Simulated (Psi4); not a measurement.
# TlCl (SMILES [Cl][Tl]): wB97X-V/def2-TZVPP (core potential)

What is the vertical ionisation energy of TlCl at wB97X-V/def2-TZVPP (core potential)? 

The results are computed with Psi4 1.11.

1 further run of the same task is left out (it didn't finish).

**Experimental background.**

Thallium monochloride, TlCl, as a free molecule

Gaseous TlCl is a closed-shell diatomic in which thallium(I) keeps its 6s pair and is bound to chlorine by a largely ionic bond. In the $X\,^1\Sigma^+$ ground state, compiled spectroscopic constants give an equilibrium bond length $r_e = 2.485$ Å, a rotational constant $B_e = 0.0914\ \mathrm{cm^{-1}}$ and a harmonic frequency $\omega_e = 283.7\ \mathrm{cm^{-1}}$ [1]. The length and the rotational constant are consistent with each other for $^{205}\mathrm{Tl}^{35}\mathrm{Cl}$.

The polarity of the bond shows in the dipole moment, compiled as $4.44 \pm 0.09$ D [7]; this is an older value, and later measurements give about 4.54 D. It shows also in the $^{35}\mathrm{Cl}$ quadrupole coupling, $eQq/h = -15.8$ MHz from microwave hyperfine structure [6], far smaller in magnitude than in covalent $\mathrm{Cl_2}$. Another compilation gives the same magnitude without regard to sign [5].

For the strength of the bond, reference works give $D_0 = 369\ \mathrm{kJ\,mol^{-1}}$ for $^{205}\mathrm{Tl}^{35}\mathrm{Cl}$ [2], a dissociation energy of $364\ \mathrm{kJ\,mol^{-1}}$ [4], and a rounded 3.8 eV [3], which is compatible with both. Spin-orbit coupling is decisive here: it lowers the free thallium atom by roughly 0.6 eV relative to its multiplet average, so a calculation without it overestimates the dissociation energy by an amount of that order.

In the ultraviolet, the molecule has an absorption maximum at 251.9 nm [3], which is a band position and not an adiabatic excitation energy.

Sources

[1] a printed reference work, on spectroscopic constants of diatomic molecules
[2] a printed reference work, on Group 13 diatomic hydrides and halides
[3] a printed reference work, on molecular absorption spectrometry of diatomic metal halides
[4] a printed reference work, on melting points, boiling points and bond dissociation energies
[5] a printed reference work, on nuclear quadrupole coupling in diatomic halides
[6] a printed reference work, on nuclear quadrupole coupling constants and chemical bonding
[7] a printed reference work, on gas-phase electric dipole moments of inorganic molecules

This is context; the session makes no direct comparison.

### Step 1. Starting point

TlCl: 2 atoms, total charge 0, spin state singlet. As SMILES, `[Cl][Tl]`. The bond length is the measured one.

Bond lengths: Cl1–Tl2 2.485 Å.

### Step 2. The energy at wB97X-V/def2-TZVPP (core potential)

The input, cltl.json:

```json
{
 "schema_name": "qcschema_input",
 "schema_version": 1,
 "molecule": {
  "schema_name": "qcschema_molecule",
  "schema_version": 2,
  "symbols": ["Cl", "Tl"],
  "geometry": [0.0, 0.0, 0.0, 0.0, 0.0, 4.69564061],
  "molecular_charge": 0,
  "molecular_multiplicity": 1,
  "fix_symmetry": "c1"
 },
 "driver": "energy",
 "model": {
  "method": "wb97x-v",
  "basis": "def2-TZVPP"
 },
 "keywords": {
  "reference": "rks",
  "puream": true,
  "e_convergence": 1e-09,
  "d_convergence": 1e-08,
  "scf_type": "pk",
  "dft_radial_points": 99,
  "dft_spherical_points": 590
 }
}
```

Run with:

```bash
psi4 --qcschema cltl.json -n 1 --memory 1600MB
```

stdout:

```text
[...]
    !!!  WARNING: ECP capability is in beta. Please check occupations closely.  !!!
[...]
  Running in c1 symmetry.
[...]
  Nuclear repulsion =   76.027965010720877
[...]
  Multiplicity = 1
[...]
  Nalpha       = 19
  Nbeta        = 19
[...]
    Number of basis functions: 92
[...]
   @RKS iter   1:  -632.61425132499539   -1.11248e+00   5.11708e-03 ADIIS/DIIS
[...]
   @RKS iter  11:  -632.70707607082784   -4.53610e-11   9.75269e-09 DIIS
[...]
    Orbital Energies [Eh]
    ---------------------
    Doubly Occupied:
       1A   -101.446108     2A     -9.486486     3A     -7.236754
       4A     -7.234659     5A     -7.234659     6A     -5.135069
       7A     -3.114596     8A     -3.114596     9A     -3.106892
      10A     -0.879454    11A     -0.765438    12A     -0.765438
      13A     -0.759289    14A     -0.759289    15A     -0.752687
      16A     -0.508943    17A     -0.378131    18A     -0.378131
      19A     -0.351945
[...]
  @RKS Final Energy:  -632.70707607082784
   => Energetics <=
    Nuclear Repulsion Energy =             76.0279650107208766
    One-Electron Energy =               -1089.9043127841091518
    Two-Electron Energy =                 412.3757203804157143
    DFT Exchange-Correlation Energy =     -31.3574938650244164
    Empirical Dispersion Energy =           0.0000000000000000
    VV10 Nonlocal Energy =                  0.1510451871690471
    Total Energy =                       -632.7070760708278385
[...]
 Multipole Moments:
 ------------------------------------------------------------------------------------
     Multipole            Electronic (a.u.)      Nuclear  (a.u.)        Total (a.u.)
 ------------------------------------------------------------------------------------
 L = 1.  Multiply by 2.5417464519 to convert [e a0] to [Debye]
 Dipole X            :         -0.0000008            0.0000000           -0.0000008
 Dipole Y            :         -0.0000002            0.0000000           -0.0000002
 Dipole Z            :         55.5972933          -53.8212269            1.7760664
 Magnitude           :                                                    1.7760664
[...]
```

The result, in JSON:

```text
{
 "driver": "energy",
 "model": {
  "method": "wb97x-v",
  "basis": "def2-TZVPP"
 },
 "success": true,
 "return_result": -632.7070760708278,
 "properties": {
  "calcinfo_nbasis": 92,
  "calcinfo_nmo": 92,
  "calcinfo_nalpha": 19,
  "calcinfo_nbeta": 19,
  "calcinfo_natom": 2,
  "nuclear_repulsion_energy": 76.02796501072088,
  "return_energy": -632.7070760708278,
  "scf_one_electron_energy": -1089.9043127841092,
  "scf_two_electron_energy": 412.3757203804157,
  "scf_vv10_energy": 0.1510451871690471,
  "scf_xc_energy": -31.357493865024416,
  "scf_dipole_moment": [-7.903959167930859e-07, -2.478164107781877e-07, 1.7760664225667355],
  "scf_total_energy": -632.7070760708278,
  "scf_iterations": 11
 }
}
```

Wall time 19 s (1 thread of Intel Xeon Platinum 8259CL at 2.50GHz (Skylake/Cascade Lake), shared host); peak memory 0.65 GiB.

### Step 3. The doublet cation at the same level

The input, run.py:

```python
import psi4

psi4.set_memory('1600 MB')
psi4.set_num_threads(1)
psi4.core.set_output_file('run.log', False)

mol = psi4.geometry("""
1 2
Cl     0.000000     0.000000     0.000000
Tl     0.000000     0.000000     2.484826
units angstrom
symmetry c1
no_reorient
no_com
""")

psi4.set_options({
    'basis': 'def2-TZVPP',
    'reference': 'uks',
    'puream': True,
    'e_convergence': 1e-09,
    'd_convergence': 1e-08,
    'scf_type': 'pk',
    'dft_radial_points': 99,
    'dft_spherical_points': 590,
    'maxiter': 100,
})

energy_value, wavefunction = psi4.energy("wb97x-v", return_wfn=True)
print('E =', round(energy_value, 9))
for k, v in sorted(psi4.core.scalar_variables().items()):
    print(f'{k:45s} {v:18.10f}')
```

Run with:

```bash
python run.py
```

run.log:

```text
[...]
    !!!  WARNING: ECP capability is in beta. Please check occupations closely.  !!!
[...]
  Running in c1 symmetry.
[...]
  Nuclear repulsion =   76.027965020162384
[...]
  Multiplicity = 2
[...]
  Nalpha       = 19
  Nbeta        = 18
[...]
    Number of basis functions: 92
[...]
   @UKS iter   1:  -632.26380119014334   -7.59439e-01   3.94609e-03 DIIS/ADIIS
[...]
   @UKS iter  17:  -632.34894468943378   -1.18234e-11   4.41459e-09 DIIS
[...]
   @S^2 Observed:                7.631806755E-01
[...]
    Orbital Energies [Eh]
    ---------------------
    Alpha Occupied:
       1A   -101.757700     2A     -9.794391     3A     -7.557391
       4A     -7.538679     5A     -7.538679     6A     -5.394682
       7A     -3.372027     8A     -3.371818     9A     -3.371818
      10A     -1.178597    11A     -1.020769    12A     -1.020769
      13A     -1.020759    14A     -1.018755    15A     -1.018755
      16A     -0.777006    17A     -0.652431    18A     -0.652431
      19A     -0.638785
    Alpha Virtual:
      20A     -0.202908    21A     -0.202908    22A     -0.143622
      23A     -0.024686    24A     -0.024686    25A     -0.017433
[...]
  @UKS Final Energy:  -632.34894468943378
   => Energetics <=
    Nuclear Repulsion Energy =             76.0279650201623838
    One-Electron Energy =               -1079.4914788085170585
    Two-Electron Energy =                 402.1894121746219639
    DFT Exchange-Correlation Energy =     -31.2236286629441295
    Empirical Dispersion Energy =           0.0000000000000000
    VV10 Nonlocal Energy =                  0.1487855872431349
    Total Energy =                       -632.3489446894337789
[...]
 Multipole Moments:
 ------------------------------------------------------------------------------------
     Multipole            Electronic (a.u.)      Nuclear  (a.u.)        Total (a.u.)
 ------------------------------------------------------------------------------------
 L = 1.  Multiply by 2.5417464519 to convert [e a0] to [Debye]
 Dipole X            :          0.0000001            0.0000000            0.0000001
 Dipole Y            :         -0.0000000            0.0000000           -0.0000000
 Dipole Z            :        -94.1086000           98.6084528            4.4998528
 Magnitude           :                                                    4.4998528
[...]
```

Standard output:

```text
E = -632.348944689
CURRENT ENERGY                                   -632.3489446894
CURRENT REFERENCE ENERGY                         -632.3489446894
DD SOLVATION ENERGY                                 0.0000000000
DFT FUNCTIONAL TOTAL ENERGY                      -632.3489446894
DFT TOTAL ENERGY                                 -632.3489446894
DFT VV10 ENERGY                                     0.1487855872
DFT XC ENERGY                                     -31.2236286629
GRID ELECTRONS ALPHA                               19.0000002422
GRID ELECTRONS BETA                                18.0000002633
GRID ELECTRONS TOTAL                               37.0000005055
NUCLEAR REPULSION ENERGY                           76.0279650202
ONE-ELECTRON ENERGY                             -1079.4914788085
PCM POLARIZATION ENERGY                             0.0000000000
PE ENERGY                                           0.0000000000
SCF ITERATION ENERGY                             -632.3489446894
SCF ITERATIONS                                     17.0000000000
SCF TOTAL ENERGY                                 -632.3489446894
TWO-ELECTRON ENERGY                               402.1894121746
XC GRID RADIAL POINTS                              99.0000000000
XC GRID SPHERICAL POINTS                          590.0000000000
XC GRID TOTAL POINTS                           108977.0000000000
```

It took 31 s on 1 thread of Intel Xeon Platinum 8259CL at 2.50GHz (Skylake/Cascade Lake), shared host; peak memory 0.66 GiB.

### Step 4. What came out

At wB97X-V/def2-TZVPP (core potential):

```
                                          quantity          value
                        singlet TlCl: total energy  -632.70708 Eh
                       singlet TlCl: dipole moment         4.51 D
                         singlet TlCl: HOMO energy       -9.58 eV
                         singlet TlCl: LUMO energy       -0.04 eV
                       singlet TlCl: HOMO–LUMO gap        9.54 eV
                      doublet cation: total energy  -632.34894 Eh
doublet cation: HOMO energy (highest over α and β)      -17.38 eV
 doublet cation: LUMO energy (lowest over α and β)       -9.94 eV
                              doublet cation: ⟨S²⟩          0.763
vertical ionisation energy (to the doublet cation)       9.745 eV
```

What this shows: The vertical ionisation energy comes to 9.75 eV (225 kcal/mol). −ε(HOMO) before ionisation, 9.58 eV, is 0.17 eV below this ionisation energy.
